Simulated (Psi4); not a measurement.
**B3LYP/6-31G(d) (Cartesian functions) run of SiH2 (SMILES [SiH2])**

What is the vertical ionisation energy of SiH2 at B3LYP/6-31G* (Cartesian functions)? 

The results are computed with Psi4 1.11.

**What is known from experiment.**

Silylene is a bent molecule with a singlet ground state, in which silicon keeps a lone pair of largely s character and binds the two hydrogens mainly through its p orbitals, so that the H–Si–H angle lies close to a right angle. Reference works give this angle as 92.5° [1] and, for the effective r₀ structure, 92.1° [4]; the Si–H bond length is given as 0.1516 nm [1].

The compiled rotational constants of the ground vibrational level are A₀ = 8.096 cm⁻¹, B₀ = 7.021 cm⁻¹ and C₀ = 3.700 cm⁻¹ [4]. Zero-point motion lowers them slightly, by roughly 2% or less, from the constants of the static equilibrium geometry.

The lone pair also governs the lowest singlet excitation, Ã ¹B₁ ← X̃¹A₁, which promotes one of its electrons into the empty out-of-plane p orbital. Laser-induced fluorescence in silane or disilane plasmas uses excitation at 580 nm [5]. This wavelength pumps a single vibronic band, and is neither an absorption maximum nor a vertical excitation energy.

For the energy of forming the molecule from the elements, a reference work gives an enthalpy of 273 ± 2 kJ/mol for the singlet at 298 K [3]. Older compiled values are lower: kinetic work is quoted at 243, 248, 254 ± 5 and 256 ± 5 kJ/mol [1], and another compilation gives 245.2 ± 15 kJ/mol at 298 K [2]. Later work supports a value near 273 kJ/mol, which is therefore the one to set beside a calculation. The comparison requires the singlet state, since the triplet lies well above it. As compiled figures, these values suit a general check of structure and energetics better than a fine test of method.

Sources

[1] a printed reference work, on structures and heats of formation of silylenes
[2] a printed reference work, on heats of formation of free radicals
[3] a printed reference work, on enthalpies of formation of free radicals
[4] a printed reference work, on rotational constants and geometry of small molecules
[5] a printed reference work, on laser-induced fluorescence detection of plasma species

The runs below aren't set against these values.

## Step 1: The molecule

SiH2: 3 atoms, total charge 0, spin state singlet. SMILES: `[SiH2]`. Geometry: relaxed at PBE0-D4/def2-TZVP.

Bond lengths: Si1–H2 1.525 Å, Si1–H3 1.525 Å. Angles: H2–Si1–H3 91.2°.

## Step 2: The energy at B3LYP/6-31G(d) (Cartesian functions)

Contents of h2si.dat:

```
memory 2200 mb

molecule molecule1 {
  0 1
  Si
  H 1 1.525397
  H 1 1.525426 2 91.17418
  units angstrom
  symmetry c1
}

set {
  basis 6-31G*
  puream false
  e_convergence 1e-09
  d_convergence 1e-08
  scf_type pk
  dft_radial_points 99
  dft_spherical_points 590
}

energy("b3lyp")
print_variables()
```

Command:

```console
$ psi4 -n 1 h2si.dat h2si.out
```

h2si.out:

```text
[...]
  Running in c1 symmetry.
[...]
  Nuclear repulsion =    9.956245088352896
[...]
  Multiplicity = 1
[...]
  Nalpha       = 8
  Nbeta        = 8
[...]
    Number of basis functions: 23
[...]
   @RKS iter   1:  -290.59600595750305   -3.66583e-01   6.00083e-03 ADIIS/DIIS
[...]
   @RKS iter   8:  -290.61312828869882   -6.82121e-13   9.17406e-10 DIIS
[...]
    Orbital Energies [Eh]
    ---------------------
    Doubly Occupied:
       1A    -66.150848     2A     -5.299289     3A     -3.663533
       4A     -3.654883     5A     -3.652081     6A     -0.509824
       7A     -0.329663     8A     -0.242086
[...]
  @RKS Final Energy:  -290.61312828869882
   => Energetics <=
    Nuclear Repulsion Energy =              9.9562450883528957
    One-Electron Energy =                -421.7307615131018110
    Two-Electron Energy =                 138.5584946166884492
    DFT Exchange-Correlation Energy =     -17.3971064806383318
    Empirical Dispersion Energy =           0.0000000000000000
    VV10 Nonlocal Energy =                  0.0000000000000000
    Total Energy =                       -290.6131282886988174
[...]
 Multipole Moments:
 ------------------------------------------------------------------------------------
     Multipole            Electronic (a.u.)      Nuclear  (a.u.)        Total (a.u.)
 ------------------------------------------------------------------------------------
 L = 1.  Multiply by 2.5417464519 to convert [e a0] to [Debye]
 Dipole X            :          1.2077176           -1.3325372           -0.1248195
 Dipole Y            :          1.1831605           -1.3054798           -0.1223193
 Dipole Z            :         -0.0000000            0.0000000           -0.0000000
 Magnitude           :                                                    0.1747625
[...]
```

It took 5.4 s on 1 thread of AMD EPYC 7R43 (Zen 3), shared host; peak memory 0.31 GiB.

## Step 3: The doublet cation: energy and gradient at UB3LYP/6-31G(d) (Cartesian functions)

Contents of h2si.xyz:

```xyz
3
H2Si
Si    -0.491200     0.468600    -0.213600
H      0.840300     0.578600     0.522500
H     -0.349100    -1.047200    -0.308900
```

Contents of job.py:

```python
import psi4

psi4.set_memory('2200 MB')
psi4.set_num_threads(1)
psi4.core.set_output_file('output.dat', False)

with open('h2si.xyz') as f:
    atoms = ''.join(f.readlines()[2:])
m = psi4.geometry('1 2\n' + atoms + 'symmetry c1')

psi4.set_options({
    'basis': '6-31G*',
    'reference': 'uks',
    'puream': False,
    'e_convergence': 1e-09,
    'd_convergence': 1e-08,
    'scf_type': 'pk',
    'dft_radial_points': 99,
    'dft_spherical_points': 590,
    'maxiter': 100,
})

e_tot, wfn = psi4.gradient('b3lyp', return_wfn=True)
psi4.oeprop(wfn, 'MAYER_INDICES', 'MULLIKEN_CHARGES', 'DIPOLE')
print('gradient / Eh bohr^-1')
print(e_tot.np.round(6))
print(f'energy = {wfn.energy():.10f} Eh')
```

Command:

```console
$ python job.py
```

output.dat:

```text
[...]
  Running in c1 symmetry.
[...]
  Nuclear repulsion =    9.956246036569164
[...]
  Multiplicity = 2
[...]
  Nalpha       = 8
  Nbeta        = 7
[...]
    Number of basis functions: 23
[...]
   @UKS iter   1:  -290.25382381611558   -2.44003e-02   4.69452e-03 ADIIS/DIIS
[...]
   @UKS iter   9:  -290.26604346533992   -5.79803e-12   7.94479e-09 DIIS
[...]
   @S^2 Observed:                7.523309623E-01
[...]
    Orbital Energies [Eh]
    ---------------------
    Alpha Occupied:
       1A    -66.505254     2A     -5.648538     3A     -4.012087
       4A     -4.007058     5A     -4.001069     6A     -0.816666
       7A     -0.619696     8A     -0.574145
    Alpha Virtual:
       9A     -0.400924    10A     -0.240541    11A     -0.152612
      12A     -0.065331    13A     -0.012948    14A     -0.007599
      15A      0.011272    16A      0.247672    17A      0.249450
      18A      0.264408    19A      0.361968    20A      0.387018
      21A      0.703771    22A      0.790364    23A      2.554785
[...]
  @UKS Final Energy:  -290.26604346533992
   => Energetics <=
    Nuclear Repulsion Energy =              9.9562460365691638
    One-Electron Energy =                -416.4812113106066818
    Two-Electron Energy =                 133.4287497810726109
    DFT Exchange-Correlation Energy =     -17.1698279723749856
    Empirical Dispersion Energy =           0.0000000000000000
    VV10 Nonlocal Energy =                  0.0000000000000000
    Total Energy =                       -290.2660434653399193
[...]
  -Total Gradient:
     Atom            X                  Y                   Z
    ------   -----------------  -----------------  -----------------
       1       -0.031937416686     0.028195903311     0.000000000000
       2        0.007722488131    -0.023437277481    -0.000000000000
       3        0.024215190851    -0.004758857447    -0.000000000000
[...]
 Multipole Moments:
 ------------------------------------------------------------------------------------
     Multipole            Electronic (a.u.)      Nuclear  (a.u.)        Total (a.u.)
 ------------------------------------------------------------------------------------
 L = 1.  Multiply by 2.5417464519 to convert [e a0] to [Debye]
 Dipole X            :         -1.4605262            1.3986185           -0.0619078
 Dipole Y            :          1.2890672           -1.2344223            0.0546450
 Dipole Z            :          0.0000000            0.0000000            0.0000000
 Magnitude           :                                                    0.0825751
[...]
  Mulliken Charges: (a.u.)
   Center  Symbol    Alpha    Beta     Spin     Total
       1    SI     6.95806  6.20554  0.75252  0.83640
       2     H     0.52097  0.39723  0.12373  0.08180
       3     H     0.52097  0.39723  0.12374  0.08180
   Total alpha =  8.00000, Total beta =  7.00000, Total charge =  1.00000
  Mayer Bond Indices:
  Total Bond Index:
  Irrep: 1 Size: 3 x 3
[...]
```

On the terminal:

```text
gradient / Eh bohr^-1
[[-0.031937  0.028196  0.      ]
 [ 0.007722 -0.023437 -0.      ]
 [ 0.024215 -0.004759 -0.      ]]
energy = -290.2660434653 Eh
```

Wall time 8.7 s (1 thread of AMD EPYC 7R43 (Zen 3), shared host); peak memory 0.32 GiB.

## Step 4: Outcome

At B3LYP/6-31G* (Cartesian functions):

```
                                          quantity          value
                        singlet SiH2: total energy  -290.61313 Eh
                       singlet SiH2: dipole moment         0.44 D
                         singlet SiH2: HOMO energy       -6.59 eV
                         singlet SiH2: LUMO energy       -3.23 eV
                       singlet SiH2: HOMO–LUMO gap        3.35 eV
                      doublet cation: total energy  -290.26604 Eh
doublet cation: HOMO energy (highest over α and β)      -15.62 eV
 doublet cation: LUMO energy (lowest over α and β)      -12.25 eV
                              doublet cation: ⟨S²⟩          0.752
          doublet cation: largest force on an atom     2.191 eV/Å
vertical ionisation energy (to the doublet cation)       9.445 eV
```

In words: Removing an electron at fixed nuclei costs 9.44 eV (218 kcal/mol). −ε(HOMO) before ionisation, 6.59 eV, is 2.86 eV below this ionisation energy. Mulliken charges (doublet cation) run from +0.08 on H2 to +0.84 on Si1.
